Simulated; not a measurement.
# CO (triplet): the potential curve near its minimum, part 2 of 3

Aim: the potential curve near its minimum, for CO (triplet), with the cost of each level. Spin multiplicity 3.

Gaussian bases. The steps go on from the part before.

### Step 19. Bond length 1.2613 Å, PBE-D4/def2-QZVPP

Contents of input.yaml:

```yaml
crystal:
  periodic: [false, false, false]
  atoms:
    - { symbol: C, position_ang: [0.0, 0.0, 0.0] }
    - { symbol: O, position_ang: [0.0, 0.0, 1.2613] }
magnetization:
  spin_polarized: true
  initial_magnetization: 2
basis:
  gaussian: { orbitals: def2-QZVPP.json }
hamiltonian:
  xc: pbe
  dispersion: d4
```

Launch:

```console
$ dft run input.yaml --threads 2 --pin off --max-ram 5120MiB --backend cpu --events-out ev --progress --plain --runs-dir out
```

The log of the run, shortened:

```text
Warning: RAYON_NUM_THREADS=2 ignored (pool sized by the plan → 2); use --threads N
[...]
Functional definition: PBE
[...]
345 factors; their error is unknown
[...]
mean field -3075.70869872 eV, -113.0302098877 hartree, gradient 1.2e-5 eV, S^2 2.012384; 10 other end points of the search recorded, 0 dependent functions left out
reference -3075.70872888 eV, -113.0302109961 hartree; 8, 6 occupied and 106, 108 virtual orbitals, 345 factors
Total energy: -3075.71932926 eV, -113.0306005530 hartree
```

Run time: 6.3 s. Hardware: 2 threads of AMD EPYC (Zen 3), shared host; peak memory 0.15 GiB.

### Step 20. Bond length 1.3031 Å, PBE-D4/def2-QZVPP

input.yaml: that of step 19 with these lines changed.

```diff
@@ -4,3 +4,3 @@
     - { symbol: C, position_ang: [0.0, 0.0, 0.0] }
-    - { symbol: O, position_ang: [0.0, 0.0, 1.2613] }
+    - { symbol: O, position_ang: [0.0, 0.0, 1.3031] }
 magnetization:
```

Launch:

```console
$ dft run input.yaml --threads 2 --pin off --max-ram 5120MiB --backend cpu --events-out ev --progress --plain --runs-dir out
```

The log of the run, shortened:

```text
Warning: RAYON_NUM_THREADS=2 ignored (pool sized by the plan → 2); use --threads N
[...]
[... 1 set-up line as earlier in the session ...]
[...]
345 factors; their error is unknown
[...]
mean field -3075.53077450 eV, -113.0236712933 hartree, gradient 4.1e-5 eV, S^2 2.013613; 12 other end points of the search recorded, 0 dependent functions left out
reference -3075.53080433 eV, -113.0236723894 hartree; 8, 6 occupied and 106, 108 virtual orbitals, 345 factors
Total energy: -3075.54139905 eV, -113.0240617381 hartree
```

Run time: 6.3 s. Hardware: 2 threads of AMD EPYC (Zen 3), shared host; peak memory 0.15 GiB.

### Step 21. Bond length 1.3629 Å, PBE-D4/def2-QZVPP

input.yaml: that of step 20 with these lines changed.

```diff
@@ -4,3 +4,3 @@
     - { symbol: C, position_ang: [0.0, 0.0, 0.0] }
-    - { symbol: O, position_ang: [0.0, 0.0, 1.3031] }
+    - { symbol: O, position_ang: [0.0, 0.0, 1.3629] }
 magnetization:
```

Launch:

```console
$ dft run input.yaml --threads 2 --pin off --max-ram 5120MiB --backend cpu --events-out ev --progress --plain --runs-dir out
```

The log of the run, shortened:

```text
Warning: RAYON_NUM_THREADS=2 ignored (pool sized by the plan → 2); use --threads N
[...]
[... 1 set-up line as earlier in the session ...]
[...]
345 factors; their error is unknown
[...]
mean field -3075.16643560 eV, -113.0102820855 hartree, gradient 5.2e-6 eV, S^2 2.015409; 11 other end points of the search recorded, 0 dependent functions left out
reference -3075.16646509 eV, -113.0102831695 hartree; 8, 6 occupied and 106, 108 virtual orbitals, 345 factors
Total energy: -3075.17705032 eV, -113.0106721693 hartree
```

Wall time 7 s (2 threads of AMD EPYC (Zen 3), shared host); peak memory 0.15 GiB.

### Step 22. Bond length 1.0521 Å, r2SCAN-D4/def2-QZVPP

Contents of input.yaml:

```yaml
crystal:
  periodic: [false, false, false]
  atoms:
    - { symbol: C, position_ang: [0.0, 0.0, 0.0] }
    - { symbol: O, position_ang: [0.0, 0.0, 1.0521] }
magnetization:
  spin_polarized: true
  initial_magnetization: 2
basis:
  gaussian: { orbitals: def2-QZVPP.json }
hamiltonian:
  xc: r2scan
  dispersion: d4
```

Launch:

```console
$ dft run input.yaml --threads 2 --pin off --max-ram 5120MiB --backend cpu --events-out ev --progress --plain --runs-dir out
```

The log of the run, shortened:

```text
Warning: RAYON_NUM_THREADS=2 ignored (pool sized by the plan → 2); use --threads N
[...]
Functional definition: r2SCAN
[...]
345 factors; their error is unknown
[...]
mean field -3076.32241161 eV, -113.0527634204 hartree, gradient 2.7e-5 eV, S^2 2.012495; 3 other end points of the search recorded, 0 dependent functions left out
reference -3076.32242258 eV, -113.0527638236 hartree; 8, 6 occupied and 106, 108 virtual orbitals, 345 factors
Total energy: -3076.32476390 eV, -113.0528498655 hartree
```

Run time: 3.9 s. Hardware: 2 threads of AMD EPYC (Zen 3), shared host; peak memory 0.15 GiB.

### Step 23. Bond length 1.0999 Å, r2SCAN-D4/def2-QZVPP

input.yaml: that of step 22 with these lines changed.

```diff
@@ -4,3 +4,3 @@
     - { symbol: C, position_ang: [0.0, 0.0, 0.0] }
-    - { symbol: O, position_ang: [0.0, 0.0, 1.0521] }
+    - { symbol: O, position_ang: [0.0, 0.0, 1.0999] }
 magnetization:
```

Launch:

```console
$ dft run input.yaml --threads 2 --pin off --max-ram 5120MiB --backend cpu --events-out ev --progress --plain --runs-dir out
```

The log of the run, shortened:

```text
Warning: RAYON_NUM_THREADS=2 ignored (pool sized by the plan → 2); use --threads N
[...]
[... 1 set-up line as earlier in the session ...]
[...]
345 factors; their error is unknown
[...]
mean field -3077.08853225 eV, -113.0809178345 hartree, gradient 2.0e-5 eV, S^2 2.014569; 3 other end points of the search recorded, 0 dependent functions left out
reference -3077.08854308 eV, -113.0809182327 hartree; 8, 6 occupied and 106, 108 virtual orbitals, 345 factors
Total energy: -3077.09088357 eV, -113.0810042440 hartree
```

Wall time 3.9 s (2 threads of AMD EPYC (Zen 3), shared host); peak memory 0.15 GiB.

### Step 24. Bond length 1.1417 Å, r2SCAN-D4/def2-QZVPP

input.yaml: that of step 23 with these lines changed.

```diff
@@ -4,3 +4,3 @@
     - { symbol: C, position_ang: [0.0, 0.0, 0.0] }
-    - { symbol: O, position_ang: [0.0, 0.0, 1.0999] }
+    - { symbol: O, position_ang: [0.0, 0.0, 1.1417] }
 magnetization:
```

Launch:

```console
$ dft run input.yaml --threads 2 --pin off --max-ram 5120MiB --backend cpu --events-out ev --progress --plain --runs-dir out
```

The log of the run, shortened:

```text
Warning: RAYON_NUM_THREADS=2 ignored (pool sized by the plan → 2); use --threads N
[...]
[... 1 set-up line as earlier in the session ...]
[...]
345 factors; their error is unknown
[...]
mean field -3077.45566110 eV, -113.0944095710 hartree, gradient 2.0e-5 eV, S^2 2.016621; 2 other end points of the search recorded, 0 dependent functions left out
reference -3077.45567188 eV, -113.0944099672 hartree; 8, 6 occupied and 106, 108 virtual orbitals, 345 factors
Total energy: -3077.45801165 eV, -113.0944959523 hartree
```

It took 4 s on 2 threads of AMD EPYC (Zen 3), shared host; peak memory 0.15 GiB.

### Step 25. Bond length 1.1716 Å, r2SCAN-D4/def2-QZVPP

input.yaml: that of step 24 with these lines changed.

```diff
@@ -4,3 +4,3 @@
     - { symbol: C, position_ang: [0.0, 0.0, 0.0] }
-    - { symbol: O, position_ang: [0.0, 0.0, 1.1417] }
+    - { symbol: O, position_ang: [0.0, 0.0, 1.1716] }
 magnetization:
```

Launch:

```console
$ dft run input.yaml --threads 2 --pin off --max-ram 5120MiB --backend cpu --events-out ev --progress --plain --runs-dir out
```

The log of the run, shortened:

```text
Warning: RAYON_NUM_THREADS=2 ignored (pool sized by the plan → 2); use --threads N
[...]
[... 1 set-up line as earlier in the session ...]
[...]
345 factors; their error is unknown
[...]
mean field -3077.58399287 eV, -113.0991256768 hartree, gradient 2.3e-5 eV, S^2 2.018247; 2 other end points of the search recorded, 0 dependent functions left out
reference -3077.58400363 eV, -113.0991260721 hartree; 8, 6 occupied and 106, 108 virtual orbitals, 345 factors
Total energy: -3077.58634290 eV, -113.0992120387 hartree
```

Wall time 3.9 s (2 threads of AMD EPYC (Zen 3), shared host); peak memory 0.15 GiB.

### Step 26. Bond length 1.1955 Å, r2SCAN-D4/def2-QZVPP

input.yaml: that of step 25 with these lines changed.

```diff
@@ -4,3 +4,3 @@
     - { symbol: C, position_ang: [0.0, 0.0, 0.0] }
-    - { symbol: O, position_ang: [0.0, 0.0, 1.1716] }
+    - { symbol: O, position_ang: [0.0, 0.0, 1.1955] }
 magnetization:
```

Launch:

```console
$ dft run input.yaml --threads 2 --pin off --max-ram 5120MiB --backend cpu --events-out ev --progress --plain --runs-dir out
```

The log of the run, shortened:

```text
Warning: RAYON_NUM_THREADS=2 ignored (pool sized by the plan → 2); use --threads N
[...]
[... 1 set-up line as earlier in the session ...]
[...]
345 factors; their error is unknown
[...]
mean field -3077.62138063 eV, -113.1004996514 hartree, gradient 2.6e-5 eV, S^2 2.019650; 3 other end points of the search recorded, 0 dependent functions left out
reference -3077.62139138 eV, -113.1005000465 hartree; 8, 6 occupied and 106, 108 virtual orbitals, 345 factors
Total energy: -3077.62373025 eV, -113.1005859983 hartree
```

It took 3.9 s on 2 threads of AMD EPYC (Zen 3), shared host; peak memory 0.15 GiB.

### Step 27. Bond length 1.2254 Å, r2SCAN-D4/def2-QZVPP

input.yaml: that of step 26 with these lines changed.

```diff
@@ -4,3 +4,3 @@
     - { symbol: C, position_ang: [0.0, 0.0, 0.0] }
-    - { symbol: O, position_ang: [0.0, 0.0, 1.1955] }
+    - { symbol: O, position_ang: [0.0, 0.0, 1.2254] }
 magnetization:
```

Launch:

```console
$ dft run input.yaml --threads 2 --pin off --max-ram 5120MiB --backend cpu --events-out ev --progress --plain --runs-dir out
```

The log of the run, shortened:

```text
Warning: RAYON_NUM_THREADS=2 ignored (pool sized by the plan → 2); use --threads N
[...]
[... 1 set-up line as earlier in the session ...]
[...]
345 factors; their error is unknown
[...]
mean field -3077.60081254 eV, -113.0997437881 hartree, gradient 3.0e-5 eV, S^2 2.021550; 3 other end points of the search recorded, 0 dependent functions left out
reference -3077.60082330 eV, -113.0997441834 hartree; 8, 6 occupied and 106, 108 virtual orbitals, 345 factors
Total energy: -3077.60316166 eV, -113.0998301167 hartree
```

It took 4 s on 2 threads of AMD EPYC (Zen 3), shared host; peak memory 0.15 GiB.

### Step 28. Bond length 1.2613 Å, r2SCAN-D4/def2-QZVPP

input.yaml: that of step 27 with these lines changed.

```diff
@@ -4,3 +4,3 @@
     - { symbol: C, position_ang: [0.0, 0.0, 0.0] }
-    - { symbol: O, position_ang: [0.0, 0.0, 1.2254] }
+    - { symbol: O, position_ang: [0.0, 0.0, 1.2613] }
 magnetization:
```

Launch:

```console
$ dft run input.yaml --threads 2 --pin off --max-ram 5120MiB --backend cpu --events-out ev --progress --plain --runs-dir out
```

The log of the run, shortened:

```text
Warning: RAYON_NUM_THREADS=2 ignored (pool sized by the plan → 2); use --threads N
[...]
[... 1 set-up line as earlier in the session ...]
[...]
345 factors; their error is unknown
[...]
mean field -3077.49612643 eV, -113.0958966445 hartree, gradient 2.8e-5 eV, S^2 2.024069; 4 other end points of the search recorded, 0 dependent functions left out
reference -3077.49613720 eV, -113.0958970402 hartree; 8, 6 occupied and 106, 108 virtual orbitals, 345 factors
Total energy: -3077.49847494 eV, -113.0959829507 hartree
```

Wall time 4.8 s (2 threads of AMD EPYC (Zen 3), shared host); peak memory 0.15 GiB.

### Step 29. Bond length 1.3031 Å, r2SCAN-D4/def2-QZVPP

input.yaml: that of step 28 with these lines changed.

```diff
@@ -4,3 +4,3 @@
     - { symbol: C, position_ang: [0.0, 0.0, 0.0] }
-    - { symbol: O, position_ang: [0.0, 0.0, 1.2613] }
+    - { symbol: O, position_ang: [0.0, 0.0, 1.3031] }
 magnetization:
```

Launch:

```console
$ dft run input.yaml --threads 2 --pin off --max-ram 5120MiB --backend cpu --events-out ev --progress --plain --runs-dir out
```

The log of the run, shortened:

```text
Warning: RAYON_NUM_THREADS=2 ignored (pool sized by the plan → 2); use --threads N
[...]
[... 1 set-up line as earlier in the session ...]
[...]
345 factors; their error is unknown
[...]
mean field -3077.29044001 eV, -113.0883378079 hartree, gradient 3.2e-5 eV, S^2 2.027359; 4 other end points of the search recorded, 0 dependent functions left out
reference -3077.29045077 eV, -113.0883382033 hartree; 8, 6 occupied and 106, 108 virtual orbitals, 345 factors
Total energy: -3077.29278776 eV, -113.0884240861 hartree
```

Wall time 4.6 s (2 threads of AMD EPYC (Zen 3), shared host); peak memory 0.15 GiB.

### Step 30. Bond length 1.3629 Å, r2SCAN-D4/def2-QZVPP

input.yaml: that of step 29 with these lines changed.

```diff
@@ -4,3 +4,3 @@
     - { symbol: C, position_ang: [0.0, 0.0, 0.0] }
-    - { symbol: O, position_ang: [0.0, 0.0, 1.3031] }
+    - { symbol: O, position_ang: [0.0, 0.0, 1.3629] }
 magnetization:
```

Launch:

```console
$ dft run input.yaml --threads 2 --pin off --max-ram 5120MiB --backend cpu --events-out ev --progress --plain --runs-dir out
```

The log of the run, shortened:

```text
Warning: RAYON_NUM_THREADS=2 ignored (pool sized by the plan → 2); use --threads N
[...]
[... 1 set-up line as earlier in the session ...]
[...]
345 factors; their error is unknown
[...]
mean field -3076.88925695 eV, -113.0735946024 hartree, gradient 3.8e-5 eV, S^2 2.032785; 12 other end points of the search recorded, 0 dependent functions left out
reference -3076.88926767 eV, -113.0735949966 hartree; 8, 6 occupied and 106, 108 virtual orbitals, 345 factors
Total energy: -3076.89160344 eV, -113.0736808342 hartree
```

It took 11 s on 2 threads of AMD EPYC (Zen 3), shared host; peak memory 0.17 GiB.

### Step 31. Bond length 1.0521 Å, B3LYP-D4/def2-QZVPP

Contents of input.yaml:

```yaml
crystal:
  periodic: [false, false, false]
  atoms:
    - { symbol: C, position_ang: [0.0, 0.0, 0.0] }
    - { symbol: O, position_ang: [0.0, 0.0, 1.0521] }
magnetization:
  spin_polarized: true
  initial_magnetization: 2
basis:
  gaussian: { orbitals: def2-QZVPP.json }
hamiltonian:
  xc: { name: B3LYP }
  dispersion: d4
```

Launch:

```console
$ dft run input.yaml --threads 2 --pin off --max-ram 5120MiB --backend cpu --events-out ev --progress --plain --runs-dir out
```

The log of the run, shortened:

```text
Warning: RAYON_NUM_THREADS=2 ignored (pool sized by the plan → 2); use --threads N
[...]
Functional definition: B3LYP
[...]
345 factors; their error is unknown
[...]
mean field -3077.79009593 eV, -113.1066998244 hartree, gradient 1.9e-5 eV, S^2 2.006659; 0 other end points of the search recorded, 0 dependent functions left out
reference -3077.79025808 eV, -113.1067057832 hartree; 8, 6 occupied and 106, 108 virtual orbitals, 345 factors
Total energy: -3077.80756456 eV, -113.1073417846 hartree
```

Run time: 1.7 s. Hardware: 2 threads of AMD EPYC (Zen 3), shared host; peak memory 0.13 GiB.

### Step 32. Bond length 1.0999 Å, B3LYP-D4/def2-QZVPP

input.yaml: that of step 31 with these lines changed.

```diff
@@ -4,3 +4,3 @@
     - { symbol: C, position_ang: [0.0, 0.0, 0.0] }
-    - { symbol: O, position_ang: [0.0, 0.0, 1.0521] }
+    - { symbol: O, position_ang: [0.0, 0.0, 1.0999] }
 magnetization:
```

Launch:

```console
$ dft run input.yaml --threads 2 --pin off --max-ram 5120MiB --backend cpu --events-out ev --progress --plain --runs-dir out
```

The log of the run, shortened:

```text
Warning: RAYON_NUM_THREADS=2 ignored (pool sized by the plan → 2); use --threads N
[...]
[... 1 set-up line as earlier in the session ...]
[...]
345 factors; their error is unknown
[...]
mean field -3078.54328150 eV, -113.1343788837 hartree, gradient 1.1e-5 eV, S^2 2.007792; 0 other end points of the search recorded, 0 dependent functions left out
reference -3078.54344781 eV, -113.1343849953 hartree; 8, 6 occupied and 106, 108 virtual orbitals, 345 factors
Total energy: -3078.56074674 eV, -113.1350207192 hartree
```

It took 1.5 s on 2 threads of AMD EPYC (Zen 3), shared host; peak memory 0.13 GiB.

### Step 33. Bond length 1.1417 Å, B3LYP-D4/def2-QZVPP

input.yaml: that of step 32 with these lines changed.

```diff
@@ -4,3 +4,3 @@
     - { symbol: C, position_ang: [0.0, 0.0, 0.0] }
-    - { symbol: O, position_ang: [0.0, 0.0, 1.0999] }
+    - { symbol: O, position_ang: [0.0, 0.0, 1.1417] }
 magnetization:
```

Launch:

```console
$ dft run input.yaml --threads 2 --pin off --max-ram 5120MiB --backend cpu --events-out ev --progress --plain --runs-dir out
```

The log of the run, shortened:

```text
Warning: RAYON_NUM_THREADS=2 ignored (pool sized by the plan → 2); use --threads N
[...]
[... 1 set-up line as earlier in the session ...]
[...]
345 factors; their error is unknown
[...]
mean field -3078.90120611 eV, -113.1475323703 hartree, gradient 1.6e-5 eV, S^2 2.008865; 0 other end points of the search recorded, 0 dependent functions left out
reference -3078.90137498 eV, -113.1475385763 hartree; 8, 6 occupied and 106, 108 virtual orbitals, 345 factors
Total energy: -3078.91866714 eV, -113.1481740515 hartree
```

It took 1.7 s on 2 threads of AMD EPYC (Zen 3), shared host; peak memory 0.13 GiB.

### Step 34. Bond length 1.1716 Å, B3LYP-D4/def2-QZVPP

input.yaml: that of step 33 with these lines changed.

```diff
@@ -4,3 +4,3 @@
     - { symbol: C, position_ang: [0.0, 0.0, 0.0] }
-    - { symbol: O, position_ang: [0.0, 0.0, 1.1417] }
+    - { symbol: O, position_ang: [0.0, 0.0, 1.1716] }
 magnetization:
```

Launch:

```console
$ dft run input.yaml --threads 2 --pin off --max-ram 5120MiB --backend cpu --events-out ev --progress --plain --runs-dir out
```

The log of the run, shortened:

```text
Warning: RAYON_NUM_THREADS=2 ignored (pool sized by the plan → 2); use --threads N
[...]
[... 1 set-up line as earlier in the session ...]
[...]
345 factors; their error is unknown
[...]
mean field -3079.02436439 eV, -113.1520583536 hartree, gradient 2.5e-5 eV, S^2 2.009672; 0 other end points of the search recorded, 0 dependent functions left out
reference -3079.02453403 eV, -113.1520645876 hartree; 8, 6 occupied and 106, 108 virtual orbitals, 345 factors
Total energy: -3079.04182119 eV, -113.1526998793 hartree
```

Wall time 1.6 s (2 threads of AMD EPYC (Zen 3), shared host); peak memory 0.13 GiB.

### Step 35. Bond length 1.1955 Å, B3LYP-D4/def2-QZVPP

input.yaml: that of step 34 with these lines changed.

```diff
@@ -4,3 +4,3 @@
     - { symbol: C, position_ang: [0.0, 0.0, 0.0] }
-    - { symbol: O, position_ang: [0.0, 0.0, 1.1716] }
+    - { symbol: O, position_ang: [0.0, 0.0, 1.1955] }
 magnetization:
```

Launch:

```console
$ dft run input.yaml --threads 2 --pin off --max-ram 5120MiB --backend cpu --events-out ev --progress --plain --runs-dir out
```

The log of the run, shortened:

```text
Warning: RAYON_NUM_THREADS=2 ignored (pool sized by the plan → 2); use --threads N
[...]
[... 1 set-up line as earlier in the session ...]
[...]
345 factors; their error is unknown
[...]
mean field -3079.05860596 eV, -113.1533167081 hartree, gradient 3.3e-5 eV, S^2 2.010334; 0 other end points of the search recorded, 0 dependent functions left out
reference -3079.05877562 eV, -113.1533229430 hartree; 8, 6 occupied and 106, 108 virtual orbitals, 345 factors
Total energy: -3079.07605866 eV, -113.1539580832 hartree
```

Run time: 1.5 s. Hardware: 2 threads of AMD EPYC (Zen 3), shared host; peak memory 0.13 GiB.

### Step 36. Bond length 1.2254 Å, B3LYP-D4/def2-QZVPP

input.yaml: that of step 35 with these lines changed.

```diff
@@ -4,3 +4,3 @@
     - { symbol: C, position_ang: [0.0, 0.0, 0.0] }
-    - { symbol: O, position_ang: [0.0, 0.0, 1.1955] }
+    - { symbol: O, position_ang: [0.0, 0.0, 1.2254] }
 magnetization:
```

Launch:

```console
$ dft run input.yaml --threads 2 --pin off --max-ram 5120MiB --backend cpu --events-out ev --progress --plain --runs-dir out
```

The log of the run, shortened:

```text
Warning: RAYON_NUM_THREADS=2 ignored (pool sized by the plan → 2); use --threads N
[...]
[... 1 set-up line as earlier in the session ...]
[...]
345 factors; their error is unknown
[...]
mean field -3079.03541732 eV, -113.1524645413 hartree, gradient 4.2e-6 eV, S^2 2.011175; 1 other end points of the search recorded, 0 dependent functions left out
reference -3079.03558659 eV, -113.1524707620 hartree; 8, 6 occupied and 106, 108 virtual orbitals, 345 factors
Total energy: -3079.05286427 eV, -113.1531057051 hartree
```

Wall time 2 s (2 threads of AMD EPYC (Zen 3), shared host); peak memory 0.13 GiB.

### Step 37. Bond length 1.2613 Å, B3LYP-D4/def2-QZVPP

input.yaml: that of step 36 with these lines changed.

```diff
@@ -4,3 +4,3 @@
     - { symbol: C, position_ang: [0.0, 0.0, 0.0] }
-    - { symbol: O, position_ang: [0.0, 0.0, 1.2254] }
+    - { symbol: O, position_ang: [0.0, 0.0, 1.2613] }
 magnetization:
```

Launch:

```console
$ dft run input.yaml --threads 2 --pin off --max-ram 5120MiB --backend cpu --events-out ev --progress --plain --runs-dir out
```

The log of the run, shortened:

```text
Warning: RAYON_NUM_THREADS=2 ignored (pool sized by the plan → 2); use --threads N
[...]
[... 1 set-up line as earlier in the session ...]
[...]
345 factors; their error is unknown
[...]
mean field -3078.92977995 eV, -113.1485824394 hartree, gradient 6.0e-5 eV, S^2 2.012178; 1 other end points of the search recorded, 0 dependent functions left out
reference -3078.92994868 eV, -113.1485886403 hartree; 8, 6 occupied and 106, 108 virtual orbitals, 345 factors
Total energy: -3078.94721953 eV, -113.1492233323 hartree
```

Run time: 2 s. Hardware: 2 threads of AMD EPYC (Zen 3), shared host; peak memory 0.13 GiB.

### Step 38. Bond length 1.3031 Å, B3LYP-D4/def2-QZVPP

input.yaml: that of step 37 with these lines changed.

```diff
@@ -4,3 +4,3 @@
     - { symbol: C, position_ang: [0.0, 0.0, 0.0] }
-    - { symbol: O, position_ang: [0.0, 0.0, 1.2613] }
+    - { symbol: O, position_ang: [0.0, 0.0, 1.3031] }
 magnetization:
```

Launch:

```console
$ dft run input.yaml --threads 2 --pin off --max-ram 5120MiB --backend cpu --events-out ev --progress --plain --runs-dir out
```

The log of the run, shortened:

```text
Warning: RAYON_NUM_THREADS=2 ignored (pool sized by the plan → 2); use --threads N
[...]
[... 1 set-up line as earlier in the session ...]
[...]
345 factors; their error is unknown
[...]
mean field -3078.72632838 eV, -113.1411057322 hartree, gradient 5.9e-6 eV, S^2 2.013286; 2 other end points of the search recorded, 0 dependent functions left out
reference -3078.72649692 eV, -113.1411119262 hartree; 8, 6 occupied and 106, 108 virtual orbitals, 345 factors
Total energy: -3078.74375906 eV, -113.1417462981 hartree
```

Run time: 2.6 s. Hardware: 2 threads of AMD EPYC (Zen 3), shared host; peak memory 0.14 GiB.

(Continued in part 3 of 3.)
